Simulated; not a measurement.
**PH (SMILES [PH]): U-wB97M-V/3-21G**

What is the vertical ionisation energy of PH at U-wB97M-V/3-21G? 

Program for the calculation: unnamed code.

57 further runs of the same task are left out: 57 set aside as unsound or not needed.

**Experimental background.**

The values here are for the free PH radical in the gas phase and its deuterated form PD, all taken from reference works. For the X ³Σ⁻ ground state, an equilibrium P–H bond length of 1.422 Å is tabulated [2]. Rotational analysis of the emission bands of ³¹P²H gives r₀ = 1.429 Å in the same state and 1.461 Å in the excited A ³Π state [3], so the bond lengthens by 0.032 Å on excitation. The r₀ values are effective lengths for the lowest vibrational level and include zero-point motion, which makes them longer than the equilibrium length by roughly 0.01 Å.

The rotational constants B₀, from the electronic emission spectrum, are 8.412 cm⁻¹ (X ³Σ⁻) and 8.025 cm⁻¹ (A ³Π) for ³¹P¹H, and 4.363 and 4.175 cm⁻¹ for the same two states of ³¹P²H [3]. Deuteration nearly halves B₀ because it almost doubles the reduced mass, while the drop from X to A in both isotopologues reflects the longer bond of the excited state. These constants also refer to the lowest vibrational level, and so lie slightly below the equilibrium constants.

The harmonic frequency ωₑ of the ground state is tabulated as 2380 cm⁻¹ [2], but this is an old value, and later measurements give about 2365 cm⁻¹. The electron affinity of the neutral radical is 1.03 eV [1].

Sources

[1] a printed reference work, on molecular dipole moments, polarizabilities and electron affinities
[2] a printed reference work, on ab initio calculations of small molecule properties
[3] a printed reference work, on spectroscopic constants of diatomic molecules

The runs below aren't set against these values.

## Step 1: The system as given

The species is PH (2 atoms), meant as a triplet with charge 0. SMILES: `[PH]`. The shape is that of a GFN2-xTB optimisation.

Bond lengths: P1–H2 1.399 Å.

## Step 2: The energy at U-wB97M-V/3-21G

The input, run.yaml:

```yaml
crystal:
  periodic: [false, false, false]
  atoms:
    - {symbol: P, position_ang: [0.000000, 0.000000, 0.000000]}
    - {symbol: H, position_ang: [0.000000, 0.000000, 1.399070]}
basis:
  gaussian: {orbitals: 3-21G.json}
magnetization: {spin_polarized: true, initial_magnetization: 2}
hamiltonian: {xc: {name: wB97M-V}}
accuracy: high
```

The basis set 3-21G is read from a file made from the Basis Set Exchange's data (not shown).

Run with:

```bash
$ dft run run.yaml --threads 1 --pin off --max-ram 2610MiB --events-out events.jsonl --progress --plain --runs-dir runs
```

Log:

```text
Warning: RAYON_NUM_THREADS=1 ignored (pool sized by the plan → 1); use --threads N
Functional definition: wB97M-V
  name "wB97M-V"
  parameter omega = 0.3/bohr
  parameter cx = 0.15
  parameter cx01 = 1.007
  parameter cx10 = 0.259
  parameter css00 = 0.443
  parameter css04 = -1.437
  parameter css10 = -4.535
  parameter css20 = -3.390
  parameter css43 = 4.278
  parameter cos00 = 1.000
  parameter cos10 = 1.358
  parameter cos20 = 2.924
  parameter cos21 = -8.812
  parameter cos60 = -1.390
  parameter cos61 = 9.142
  parameter b = 6.0
  parameter c = 0.01
  gx(w, u) = 1 - cx + cx01*u + cx10*w
  gss(w, u) = css00 + css04*u^4 + css10*w + css20*w^2 + css43*w^4*u^3
  gos(w, u) = cos00 + cos10*w + (cos20 + cos21*u)*w^2 + (cos60 + cos61*u)*w^6
  exchange = spin_sum(e_x_unif_sr(omega)*gx(b97_w, b97_u_x)) + cx*exact_x_sr(omega) + exact_x_lr(omega)
  correlation = spin_sum(e_c_pw_mod_same_spin*gss(b97_w, b97_u_same))
      + integral(e_c_pw_mod_opposite_spin*gos(b97_w_opposite, b97_u_opposite)) + vv10(b, c)
277 factors; integrals over basis functions are off by at most 2.2e-9 eV
107 factors; integrals over basis functions are off by at most 1.9e-9 eV
mean field evaluation 1: about -9254.6967 eV, gradient 2.7e0 eV
mean field evaluation 2: about -9254.7663 eV, gradient 6.8e-1 eV
mean field evaluation 4: about -9254.7712 eV, gradient 6.8e-2 eV
mean field evaluation 8: about -9254.7655 eV, gradient 5.4e-3 eV
mean field evaluation 16: about -9254.7655 eV, gradient 1.4e-8 eV
mean field -9254.76548157 eV, -340.1063583422 hartree, gradient 1.6e-8 eV, S^2 2.001856; 0 other end points of the search recorded, 0 dependent functions left out
reference -9254.76548361 eV, -340.1063584174 hartree; 9, 7 occupied and 6, 8 virtual orbitals, 277 factors
Total energy: -9254.76548361 eV, -340.1063584174 hartree
```

It took 6 s on 1 thread of Arm Neoverse V1, shared host; peak memory 0.26 GiB.

## Step 3: The doublet cation, same level

The input, job.yaml:

```yaml
crystal:
  periodic: [false, false, false]
  atoms:
    - {symbol: P, position_ang: [0.000000, 0.000000, 0.000000]}
    - {symbol: H, position_ang: [0.000000, 0.000000, 1.399070]}
basis:
  gaussian: {orbitals: 3-21G.json}
total_charge: 1
magnetization: {spin_polarized: true, initial_magnetization: 1}
hamiltonian: {xc: {name: wB97M-V}}
accuracy: high
```

The basis set 3-21G is read from a file made from the Basis Set Exchange's data (not shown).

Run with:

```bash
$ dft run job.yaml --threads 1 --pin off --max-ram 2610MiB --events-out events.jsonl --progress --plain --runs-dir runs
```

Log, shortened:

```text
Warning: RAYON_NUM_THREADS=1 ignored (pool sized by the plan → 1); use --threads N
[... 2 set-up lines as earlier in the session ...]
[...]
  gx(w, u) = 1 - cx + cx01*u + cx10*w
  gss(w, u) = css00 + css04*u^4 + css10*w + css20*w^2 + css43*w^4*u^3
  gos(w, u) = cos00 + cos10*w + (cos20 + cos21*u)*w^2 + (cos60 + cos61*u)*w^6
[...]
      + integral(e_c_pw_mod_opposite_spin*gos(b97_w_opposite, b97_u_opposite)) + vv10(b, c)
276 factors; integrals over basis functions are off by at most 3.1e-9 eV
106 factors; integrals over basis functions are off by at most 1.9e-9 eV
[...]
mean field -9244.69114819 eV, -339.7361334192 hartree, gradient 3.3e-8 eV, S^2 0.750527; 0 other end points of the search recorded, 0 dependent functions left out
reference -9244.69115033 eV, -339.7361334980 hartree; 8, 7 occupied and 7, 8 virtual orbitals, 276 factors
Total energy: -9244.69115033 eV, -339.7361334980 hartree
```

Wall time 6.6 s (1 thread of Arm Neoverse V1, shared host); peak memory 0.26 GiB.

## Step 4: What came out

Level: U-wB97M-V/3-21G.

```
                                          quantity          value
                          triplet PH: total energy  -340.10636 Eh
                                  triplet PH: ⟨S²⟩          2.002
                      doublet cation: total energy  -339.73613 Eh
                              doublet cation: ⟨S²⟩          0.751
vertical ionisation energy (to the doublet cation)      10.074 eV
```

The vertical ionisation energy comes to 10.07 eV (972 kJ/mol).
